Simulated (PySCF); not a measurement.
**SOF2 (thionyl fluoride): CCSDT/STO-3G**

What is the vertical ionisation energy of SOF2 (thionyl fluoride) at CCSDT/STO-3G? Input form: a Python script.

The results are computed with PySCF 2.14.0.

13 further runs of the same task are left out: 4 that didn't finish, 9 set aside as unsound or not needed.

**Experimental background.**

Rotational spectroscopy of the gas gives, in the A-reduction, $A = 8614.8$ MHz, $B = 8356.95$ MHz and $C = 4952.94$ MHz, as compiled in a reference work [4]. These constants include vibrational averaging, which usually leaves them a few tenths of a percent below those of the static equilibrium structure. That difference far exceeds the last digits quoted, so a calculation without vibrational corrections should not be judged by them.

The molecule is pyramidal, with sulfur at the apex. Compiled bond lengths are $141.2$ pm for S–O [1] and $1.585 \pm 0.005$ Å for S–F [2]. The F–S–O angle is $106.8^\circ$ [1] and the F–S–F angle $92.8 \pm 1^\circ$ [2]. A rigid molecule built from these four values, with the most abundant isotopes, reproduces the three rotational constants to roughly $0.1\,\%$. This shows that the figures are mutually consistent, but not that they are independent.

The total dipole moment is $1.63$ D, also a compiled value [3]. By symmetry it lies in the mirror plane that contains the S–O bond.

The F 1s binding energy depends most on an outside calibration. Gas-phase photoelectron spectroscopy with Mg K$\alpha$ radiation puts it at $693.6$ eV, on a scale where F 1s of CHF$_3$ lies at $694.4$ eV [5]. Any revision of that reference moves the value equally. A Hartree–Fock orbital energy omits the relaxation around the core hole and so overestimates the binding energy.

Sources

[1] a printed reference work, on bond angles and electron pair repulsion in molecules
[2] a printed reference work, on bond lengths and angles of inorganic molecules
[3] a printed reference work, on dielectric and dipole properties of inorganic substances
[4] a printed reference work, on rotational and centrifugal distortion constants of asymmetric rotors
[5] a printed reference work, on fluorine core-level binding energies from photoelectron spectroscopy

This is context; the session makes no direct comparison.

### Step 1. Starting point

The species is SOF2 (4 atoms), meant as a singlet with charge 0. As SMILES, `O=S(F)F`. The shape is that of a PBE0-D4/def2-TZVP optimisation.

Bond lengths: O1–S2 1.419 Å, S2–F3 1.588 Å, S2–F4 1.588 Å. Angles: O1–S2–F3 106.5°, O1–S2–F4 106.4°, F3–S2–F4 93.0°.

### Step 2. The energy at CCSDT/STO-3G

The input, start.xyz:

```xyz
4

O      0.932400     0.066600    -1.017800
S     -0.151300    -0.426200    -0.245700
F     -1.124400     0.804200     0.000400
F      0.343300    -0.444600     1.263100
```

The input, input.py:

```python
from pyscf import gto, cc

system = gto.Mole()
system.atom = 'start.xyz'
system.verbose = 4
system.basis = 'sto-3g'
system.max_memory = 1860
system.build()

hf = system.RHF()
hf.conv_tol = 1e-10
hf.kernel()
if not hf.converged:
    hf = hf.newton().run(hf.mo_coeff, hf.mo_occ)

mycc = cc.CCSDT(hf, frozen=8)
mycc.kernel()
e_final = mycc.e_tot
print('Final energy', e_final)
```

Started as:

```
OMP_NUM_THREADS=1 python input.py
```

What it wrote:

```text
PySCF version 2.14.0

[INPUT] num. atoms = 4
[INPUT] num. electrons = 42
[INPUT] charge = 0
[INPUT] spin (= nelec alpha-beta = 2S) = 0
[INPUT] symmetry False subgroup None
[INPUT] Mole.unit = angstrom
[INPUT] Symbol           X                Y                Z      unit          X                Y                Z       unit  Magmom
[INPUT]  1 O      0.932400000000   0.066600000000  -1.017800000000 AA    1.761980638544   0.125855759896  -1.923363249582 Bohr   0.0
[INPUT]  2 S     -0.151300000000  -0.426200000000  -0.245700000000 AA   -0.285915562647  -0.805401274290  -0.464305708806 Bohr   0.0
[INPUT]  3 F     -1.124400000000   0.804200000000   0.000400000000 AA   -2.124808054461   1.519717749375   0.000755890450 Bohr   0.0
[INPUT]  4 F      0.343300000000  -0.444600000000   1.263100000000 AA    0.648742978563  -0.840172234982   2.386913067938 Bohr   0.0

nuclear repulsion = 193.929517224793
number of shells = 14
number of NR pGTOs = 72
number of NR cGTOs = 24
basis = sto-3g
ecp = {}

******** <class 'pyscf.scf.hf.RHF'> ********
method = RHF
initial guess = minao
damping factor = 0
level_shift factor = 0
DIIS = <class 'pyscf.scf.diis.CDIIS'>
diis_start_cycle = 1
diis_space = 8
diis_damp = 0
SCF conv_tol = 1e-10
SCF conv_tol_grad = None
SCF max_cycles = 50
direct_scf = True
direct_scf_tol = 1e-13
Set gradient conv threshold to 1e-05
Initial guess from minao.
init E= -663.595185036136
  HOMO = -0.342607116088212  LUMO = 0.108033975145127  gap/eV = 12.26257
cycle= 1 E= -662.648072681259  delta_E= 0.947  |g|= 0.661  |ddm|= 3.12
  HOMO = -0.218405966062544  LUMO = 0.273785028765921  gap/eV = 13.39320
cycle= 2 E= -662.808314441943  delta_E= -0.16  |g|= 0.284  |ddm|= 1.42
  HOMO = -0.30789513356025  LUMO = 0.31632115686708  gap/eV = 16.98579
cycle= 3 E= -662.835910175804  delta_E= -0.0276  |g|= 0.0864  |ddm|= 0.518
  HOMO = -0.28434189729541  LUMO = 0.327712432901536  gap/eV = 16.65485
cycle= 4 E= -662.839098647311  delta_E= -0.00319  |g|= 0.0254  |ddm|= 0.148
  HOMO = -0.287872876816835  LUMO = 0.332047623970605  gap/eV = 16.86890
cycle= 5 E= -662.839781975699  delta_E= -0.000683  |g|= 0.0049  |ddm|= 0.112
  HOMO = -0.286806995953672  LUMO = 0.331309694537477  gap/eV = 16.81981
cycle= 6 E= -662.839802026054  delta_E= -2.01e-05  |g|= 0.00111  |ddm|= 0.0181
  HOMO = -0.287127614585757  LUMO = 0.331476313234536  gap/eV = 16.83307
cycle= 7 E= -662.839803253489  delta_E= -1.23e-06  |g|= 0.000264  |ddm|= 0.00418
  HOMO = -0.286989933052259  LUMO = 0.33142393911121  gap/eV = 16.82790
cycle= 8 E= -662.839803342149  delta_E= -8.87e-08  |g|= 5.21e-05  |ddm|= 0.00133
  HOMO = -0.286986989894171  LUMO = 0.331434571931762  gap/eV = 16.82811
cycle= 9 E= -662.839803345581  delta_E= -3.43e-09  |g|= 1.21e-05  |ddm|= 0.000235
  HOMO = -0.286980167772484  LUMO = 0.331431970910588  gap/eV = 16.82785
cycle= 10 E= -662.839803345752  delta_E= -1.71e-10  |g|= 2.72e-06  |ddm|= 5.55e-05
  HOMO = -0.286979726602229  LUMO = 0.331432003849263  gap/eV = 16.82784
cycle= 11 E= -662.839803345759  delta_E= -7.05e-12  |g|= 7.61e-07  |ddm|= 9.7e-06
  HOMO = -0.286979774901925  LUMO = 0.331432038360037  gap/eV = 16.82784
Extra cycle  E= -662.83980334576  delta_E= -6.82e-13  |g|= 3.97e-07  |ddm|= 1.74e-06
converged SCF energy = -662.83980334576

******** <class 'pyscf.cc.rccsdt.RCCSDT'> ********
RCCSDT nocc = 13, nmo = 16
Allocating only the i<=j<=k part of the T3 amplitude in memory
frozen orbitals 8
max_cycle = 50
conv_tol = 1e-07
conv_tol_normt = 1e-06
diis with the T3 amplitude
diis_space = 6
diis_start_cycle = 0
diis_start_energy_diff = 1e+09
einsum_backend: numpy
_make_eris_incore_RCCSDT
blksize  8    blksize_oovv  4    blksize_oooo  4    blksize_vvvv  1

WARN: A large `blksize` is being used, which may cause large memory consumption
      for storing contraction intermediates. If memory is sufficient, consider using
      `pyscf.cc.rccsdt_highm.RCCSDT` instead.

Approximate memory usage estimate
    T3 memory                96.0 KB
    R3 memory                96.0 KB
    Symmetrized T3 memory    38.4 KB
    ERIs memory               512 KB
    T1-ERIs memory            512 KB
    Intermediates memory      512 KB
    Block workspace          57.4 KB
    T3 einsum buffer         57.4 KB
Init t2, MP2 energy = -662.957132002777  E_corr(MP2) -0.117328657017
Init E_corr(RCCSDT) = -0.117328657017167
cycle =  1  E_corr(RCCSDT) = -0.123597295966  dE = -6.268638948947e-03  norm(d tamps) = 9.97567042e-02
cycle =  2  E_corr(RCCSDT) = -0.148609146398  dE = -2.501185043189e-02  norm(d tamps) = 7.59104437e-02
cycle =  3  E_corr(RCCSDT) = -0.144733235098  dE =  3.875911299515e-03  norm(d tamps) = 6.07378815e-02
cycle =  4  E_corr(RCCSDT) = -0.152150483971  dE = -7.417248872174e-03  norm(d tamps) = 1.70081194e-02
cycle =  5  E_corr(RCCSDT) = -0.153313718995  dE = -1.163235024032e-03  norm(d tamps) = 5.69322896e-03
cycle =  6  E_corr(RCCSDT) = -0.152960283689  dE =  3.534353055408e-04  norm(d tamps) = 2.32868438e-03
cycle =  7  E_corr(RCCSDT) = -0.152954024800  dE =  6.258888759131e-06  norm(d tamps) = 7.95570861e-04
cycle =  8  E_corr(RCCSDT) = -0.152965081927  dE = -1.105712697422e-05  norm(d tamps) = 3.79219195e-04
cycle =  9  E_corr(RCCSDT) = -0.152978645383  dE = -1.356345588327e-05  norm(d tamps) = 2.21643239e-04
cycle = 10  E_corr(RCCSDT) = -0.152980700165  dE = -2.054781859023e-06  norm(d tamps) = 8.94752046e-05
cycle = 11  E_corr(RCCSDT) = -0.152978427085  dE =  2.273080369458e-06  norm(d tamps) = 4.62854523e-05
cycle = 12  E_corr(RCCSDT) = -0.152980975971  dE = -2.548885826709e-06  norm(d tamps) = 2.41803023e-05
cycle = 13  E_corr(RCCSDT) = -0.152981662578  dE = -6.866076304457e-07  norm(d tamps) = 1.28004616e-05
cycle = 14  E_corr(RCCSDT) = -0.152982383495  dE = -7.209172285527e-07  norm(d tamps) = 5.96202336e-06
cycle = 15  E_corr(RCCSDT) = -0.152982861521  dE = -4.780253667347e-07  norm(d tamps) = 3.37196831e-06
cycle = 16  E_corr(RCCSDT) = -0.152982977202  dE = -1.156816937242e-07  norm(d tamps) = 1.38833341e-06
cycle = 17  E_corr(RCCSDT) = -0.152983018766  dE = -4.156349817097e-08  norm(d tamps) = 6.99224799e-07
RCCSDT converged
E(RCCSDT) = -662.9927863645262   E_corr = -0.1529830187659871
E_corr(same-spin) = -0.0267904697226942
E_corr(oppo-spin) = -0.126192549043293
Final energy -662.9927863645262
```

Wall time 1.9 s (1 thread of Arm Neoverse V2, shared host); peak memory 0.12 GiB.

### Step 3. The doublet cation

The input, job.py:

```python
from pyscf import gto, cc

mol = gto.Mole()
mol.atom = '''
O      1.761981     0.125856    -1.923363
S     -0.285916    -0.805401    -0.464306
F     -2.124808     1.519718     0.000756
F      0.648743    -0.840172     2.386913
'''
mol.max_memory = 1860
mol.spin = 1
mol.basis = 'sto-3g'
mol.unit = 'bohr'
mol.verbose = 3
mol.charge = 1
mol.build()

hf = mol.UHF()
hf.conv_tol = 1e-10
hf.kernel()
if not hf.converged:
    hf = hf.newton().run(hf.mo_coeff, hf.mo_occ)

mycc = cc.CCSDT(hf, frozen=8)
mycc.kernel()
etot = mycc.e_tot
print('E(%s) = %.9f' % ('CCSDT', etot))
```

Started as:

```
OMP_NUM_THREADS=1 python job.py
```

What it wrote:

```text
converged SCF energy = -662.631455399519  <S^2> = 0.77601325  2S+1 = 2.0258462
_make_eris_incore_UCCSDT

WARN: A large `blksize_v_aaa` is being used, which may cause large memory consumption
      for storing contraction intermediates. If memory is sufficient, consider using
      `pyscf.cc.uccsdt_highm.UCCSDT` instead.

WARN: A large `blksize_v_aab` is being used, which may cause large memory consumption
      for storing contraction intermediates. If memory is sufficient, consider using
      `pyscf.cc.uccsdt_highm.UCCSDT` instead.

UCCSDT converged
E(UCCSDT) = -662.7747106474928   E_corr = -0.1432552479733193
E_corr(same-spin) = -0.022123411906595
E_corr(oppo-spin) = -0.121131836066724
E(CCSDT) = -662.774710647
```

It took 4.8 s on 1 thread of Arm Neoverse V2, shared host; peak memory 0.12 GiB.

### Step 4. Outcome

At CCSDT/STO-3G, 8 core orbitals frozen:

| quantity | value |
| --- | --- |
| singlet SOF2: total energy | -662.99279 Eh |
| singlet SOF2: dipole moment (Hartree–Fock density) | 2.37 D |
| singlet SOF2: HOMO energy (Hartree–Fock orbitals) | -7.81 eV |
| singlet SOF2: LUMO energy (Hartree–Fock orbitals) | 9.02 eV |
| singlet SOF2: HOMO–LUMO gap (Hartree–Fock orbitals) | 16.83 eV |
| singlet SOF2: correlation energy (8 core orbitals frozen) | -153.0 mEh |
| singlet SOF2: T1 diagnostic | 0.022 |
| doublet cation: total energy | -662.77471 Eh |
| doublet cation: HOMO energy (Hartree–Fock orbitals) (highest over α and β) | -20.11 eV |
| doublet cation: LUMO energy (Hartree–Fock orbitals) (lowest over α and β) | -3.76 eV |
| doublet cation: correlation energy (8 core orbitals frozen) | -143.3 mEh |
| doublet cation: ⟨S²⟩ of the reference determinant | 0.776 |
| doublet cation: T1 diagnostic | 0.032 |
| vertical ionisation energy (to the doublet cation) | 5.934 eV |

In words: Removing an electron at fixed nuclei costs 5.93 eV (573 kJ/mol). In a minimal basis such a difference can be off by several eV, whatever the method. The T1 diagnostic (singlet SOF2) of 0.022 is above the customary mark for such species, so a single reference may not serve. Mulliken charges (singlet SOF2) of the mean-field density run from -0.56 on O1 to +1.04 on S2; they depend strongly on the basis. Mulliken charges (doublet cation) of the mean-field density run from -0.13 on O1 to +1.24 on S2; they depend strongly on the basis.
